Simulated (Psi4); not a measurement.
# GeH3F (fluorogermane): UB3LYP5/6-311G(d) (density fitting)

Aim: the energy difference between two shapes of GeH3F (fluorogermane) at UB3LYP5/6-311G* (density fitting), from 2 runs. 

Program for the calculation: Psi4 1.11.

1 further run of the same task is left out (it didn't finish).

**Experimental background.**

Vibrational spectroscopy of the gas gives all six fundamentals of this C₃ᵥ molecule, here as compiled values. The Ge–H stretches lie at 2120.6 cm⁻¹ (ν₁, a₁) and 2131.8 cm⁻¹ (ν₄, e) [1]. The GeH₃ deformations follow at 859.0 cm⁻¹ (ν₂, a₁) and 874.2 cm⁻¹ (ν₅, e), the Ge–F stretch at 689.1 cm⁻¹ (ν₃, a₁) and the GeH₃ rock at 642.5 cm⁻¹ (ν₆, e) [1]. These are observed fundamentals, so they include anharmonicity. It matters most for the Ge–H stretches, where harmonic wavenumbers lie higher by very roughly 70 cm⁻¹.

Microwave and infrared spectroscopy together give a Ge–F bond length of 1.732 Å in the gas, also a compiled value [2]. Zero-point motion generally makes a bond length derived from rotational constants slightly longer than the equilibrium one, here by perhaps a few thousandths of an ångström.

Photoelectron spectroscopy of the gas gives a compiled vertical ionisation energy of 12.3 eV for the 2e orbital [3]. The label counts valence orbitals only, since an all-electron numbering would also include e orbitals of the germanium core. The matching calculated quantity is the energy difference between cation and neutral molecule, both at the neutral geometry; an adiabatic value would also include the relaxation of the cation.

Sources

[1] a printed reference work, on vibrational frequencies of small polyatomic molecules
[2] a printed reference work, on gas-phase molecular structures, bond lengths and angles
[3] a printed reference work, on photoelectron ionization energies of small inorganic molecules

The runs below aren't set against these values.

**1. The structure to begin with**

GeH3F: 5 atoms, total charge 0, spin state singlet. SMILES: `[F][GeH3]`. The coordinates come from a PBE0-D4/def2-TZVP relaxation.

Bond lengths: F1–Ge2 1.742 Å, Ge2–H3 1.533 Å, Ge2–H4 1.533 Å, Ge2–H5 1.533 Å. Angles: F1–Ge2–H3 106.2°, F1–Ge2–H4 106.2°, F1–Ge2–H5 106.3°, H3–Ge2–H4 112.5°, H3–Ge2–H5 112.5°, H4–Ge2–H5 112.5°.

**2. Energy and one-electron properties at UB3LYP5/6-311G(d) (density fitting)**

job.in

```
memory 1600 MB

molecule geom {
  0 1
  F     -1.046500     0.474300     1.162200
  Ge     0.068200    -0.041600    -0.072800
  H      1.331000    -0.512000     0.658600
  H     -0.627800    -1.178000    -0.831200
  H      0.325100     1.183600    -0.958100
  symmetry c1
}

set {
  reference uks
}

e, wfn = energy('b3lyp5/6-311G*', return_wfn=True)
oeprop(wfn, 'WIBERG_LOWDIN_INDICES', 'ESP_AT_NUCLEI', 'MULLIKEN_CHARGES', 'QUADRUPOLE', 'LOWDIN_CHARGES')
```

Started as:

```bash
$ psi4 -i job.in -o job.out -n 1
```

job.out:

```text
[...]
  Running in c1 symmetry.
[...]
  Nuclear repulsion =  126.699029936138061
[...]
  Multiplicity = 1
[...]
  Nalpha       = 22
  Nbeta        = 22
[...]
    Number of basis functions: 71
[...]
   @DF-UKS iter   1: -2176.81635373061954   -1.63598e+00   4.77018e-02 ADIIS/DIIS
[...]
   @DF-UKS iter   9: -2178.53145065992749   -1.99725e-09   1.12854e-07 DIIS
[...]
   @S^2 Observed:                7.105427358E-15
[...]
    Orbital Energies [Eh]
    ---------------------
    Alpha Occupied:
       1A   -398.749882     2A    -49.804704     3A    -44.326456
       4A    -44.325510     5A    -44.325510     6A    -24.626863
       7A     -6.246024     8A     -4.420845     9A     -4.416960
      10A     -4.416959    11A     -1.253838    12A     -1.238592
      13A     -1.238592    14A     -1.235191    15A     -1.235191
      16A     -1.124679    17A     -0.576205    18A     -0.421548
      19A     -0.412354    20A     -0.412347    21A     -0.342606
      22A     -0.342583
    Alpha Virtual:
      23A     -0.015090    24A      0.021956    25A      0.056503
[...]
  @DF-UKS Final Energy: -2178.53145065992749
   => Energetics <=
    Nuclear Repulsion Energy =            126.6990299361380607
    One-Electron Energy =               -3288.2179170197350686
    Two-Electron Energy =                1055.8249064297490349
    DFT Exchange-Correlation Energy =     -72.8374700060794709
    Empirical Dispersion Energy =           0.0000000000000000
    VV10 Nonlocal Energy =                  0.0000000000000000
    Total Energy =                      -2178.5314506599270317
[...]
 Multipole Moments:
 ------------------------------------------------------------------------------------
     Multipole            Electronic (a.u.)      Nuclear  (a.u.)        Total (a.u.)
 ------------------------------------------------------------------------------------
 L = 1.  Multiply by 2.5417464519 to convert [e a0] to [Debye]
 Dipole X            :          0.3217907            0.2320869            0.5538775
 Dipole Y            :         -0.1483620           -0.1077987           -0.2561607
 Dipole Z            :         -0.3569548           -0.2568343           -0.6137892
 Magnitude           :                                                    0.8655263
 L = 2.  Multiply by 1.3450342976 to convert [e a0^2] to [Debye ang]
 Quadrupole XX       :        -59.2747694           40.7143910          -18.5603785
 Quadrupole XY       :         13.8365582          -13.4710629            0.3654953
[...]
  Mulliken Charges: (a.u.)
   Center  Symbol    Alpha    Beta     Spin     Total
       1     F     4.74229  4.74229  0.00000 -0.48457
       2    GE    15.70357 15.70357  0.00000  0.59286
       3     H     0.51805  0.51805 -0.00000 -0.03611
       4     H     0.51805  0.51805 -0.00000 -0.03610
       5     H     0.51804  0.51804 -0.00000 -0.03608
   Total alpha = 22.00000, Total beta = 22.00000, Total charge = -0.00000
  Lowdin Charges: (a.u.)
   Center  Symbol    Alpha    Beta     Spin     Total
       1     F     4.60065  4.60065 -0.00000 -0.20130
[...]
```

It took 6.6 s on 1 thread of Intel Xeon Platinum 8259CL at 2.50GHz (Skylake/Cascade Lake), shared host; peak memory 0.4 GiB.

Atomic charges (e):

| atom | Löwdin | Mulliken |
| --- | --- | --- |
| F1 | -0.201 | -0.485 |
| Ge2 | +0.264 | +0.593 |
| H3 | -0.021 | -0.036 |
| H4 | -0.021 | -0.036 |
| H5 | -0.021 | -0.036 |

**3. The distorted shape**

fgeh3.dat

```
memory 1600 MB

molecule m {
  0 1
  F     -1.037958     0.480759     1.263814
  Ge     0.080375     0.176073    -0.049437
  H      1.232273    -0.386706     0.516754
  H     -0.726613    -1.129422    -0.975112
  H      0.357652     1.084013    -0.997744
  units angstrom
  symmetry c1
}

set reference uks

result, w = energy('b3lyp5/6-311G*', return_wfn=True)
oeprop(w, 'WIBERG_LOWDIN_INDICES', 'ESP_AT_NUCLEI', 'MULLIKEN_CHARGES', 'QUADRUPOLE', 'LOWDIN_CHARGES', title='B3LYP5')
print_variables()
```

Started as:

```bash
$ psi4 -n 1 fgeh3.dat fgeh3.out
```

fgeh3.out, cut to the lines that bear on the results:

```text
[...]
  Running in c1 symmetry.
[...]
  Nuclear repulsion =  127.146728946649674
[...]
  Multiplicity = 1
[...]
  Nalpha       = 22
  Nbeta        = 22
[...]
    Number of basis functions: 71
[...]
   @DF-UKS iter   1: -2176.75112336164693   -1.52808e+00   4.78544e-02 DIIS/ADIIS
[...]
   @DF-UKS iter   9: -2178.48869470284853   -1.45569e-08   4.81332e-07 DIIS
[...]
   @S^2 Observed:               -1.065814104E-13
[...]
  @DF-UKS Final Energy: -2178.48869470284853
   => Energetics <=
    Nuclear Repulsion Energy =            127.1467289466496737
    One-Electron Energy =               -3288.7257938324232782
    Two-Electron Energy =                1055.9425399210911110
    DFT Exchange-Correlation Energy =     -72.8521697381656992
    Empirical Dispersion Energy =           0.0000000000000000
    VV10 Nonlocal Energy =                  0.0000000000000000
    Total Energy =                      -2178.4886947028480790
[...]
 Multipole Moments:
 ------------------------------------------------------------------------------------
     Multipole            Electronic (a.u.)      Nuclear  (a.u.)        Total (a.u.)
 ------------------------------------------------------------------------------------
 L = 1.  Multiply by 2.5417464519 to convert [e a0] to [Debye]
 Dipole X            :          0.6830162            0.0253160            0.7083322
 Dipole Y            :          1.0660959           -0.8106138            0.2554821
 Dipole Z            :          0.1317399           -0.6163006           -0.4845607
 Magnitude           :                                                    0.8954355
 L = 2.  Multiply by 1.3450342976 to convert [e a0^2] to [Debye ang]
 Quadrupole XX       :        -58.7649688           40.2976401          -18.4673287
 Quadrupole XY       :          7.2276161           -7.2399381           -0.0123220
[...]
  Mulliken Charges: (a.u.)
   Center  Symbol    Alpha    Beta     Spin     Total
       1     F     4.73595  4.73595 -0.00000 -0.47190
       2    GE    15.69281 15.69281 -0.00000  0.61438
       3     H     0.51498  0.51498  0.00000 -0.02995
       4     H     0.54764  0.54764 -0.00000 -0.09528
       5     H     0.50862  0.50862  0.00000 -0.01724
   Total alpha = 22.00000, Total beta = 22.00000, Total charge = -0.00000
  Lowdin Charges: (a.u.)
   Center  Symbol    Alpha    Beta     Spin     Total
       1     F     4.59599  4.59599 -0.00000 -0.19198
[...]
```

It took 6.6 s on 1 thread of Intel Xeon Platinum 8259CL at 2.50GHz (Skylake/Cascade Lake), shared host; peak memory 0.39 GiB.

Atomic charges (e):

| atom | Löwdin | Mulliken |
| --- | --- | --- |
| F1 | -0.192 | -0.472 |
| Ge2 | +0.288 | +0.614 |
| H3 | -0.021 | -0.030 |
| H4 | -0.054 | -0.095 |
| H5 | -0.021 | -0.017 |

**4. Results**

At UB3LYP5/6-311G* (density fitting):

| quantity | value |
| --- | --- |
| first shape: total energy | -2178.53145 Eh |
| first shape: dipole moment | 2.20 D |
| first shape: HOMO energy | -9.32 eV |
| first shape: LUMO energy | -0.41 eV |
| first shape: HOMO–LUMO gap | 8.91 eV |
| distorted shape: total energy | -2178.48869 Eh |
| distorted shape: dipole moment | 2.28 D |
| distorted shape: HOMO energy | -8.50 eV |
| distorted shape: LUMO energy | -0.79 eV |
| distorted shape: HOMO–LUMO gap | 7.71 eV |
| energy change with the atoms displaced | 1.163 eV |

What this shows: With the atoms displaced the energy rises by 1.16 eV (27 kcal/mol). The first shape isn't relaxed at this level, so the change isn't measured from a minimum. Mulliken charges (first shape) run from -0.48 on F1 to +0.59 on Ge2; they depend strongly on the basis.
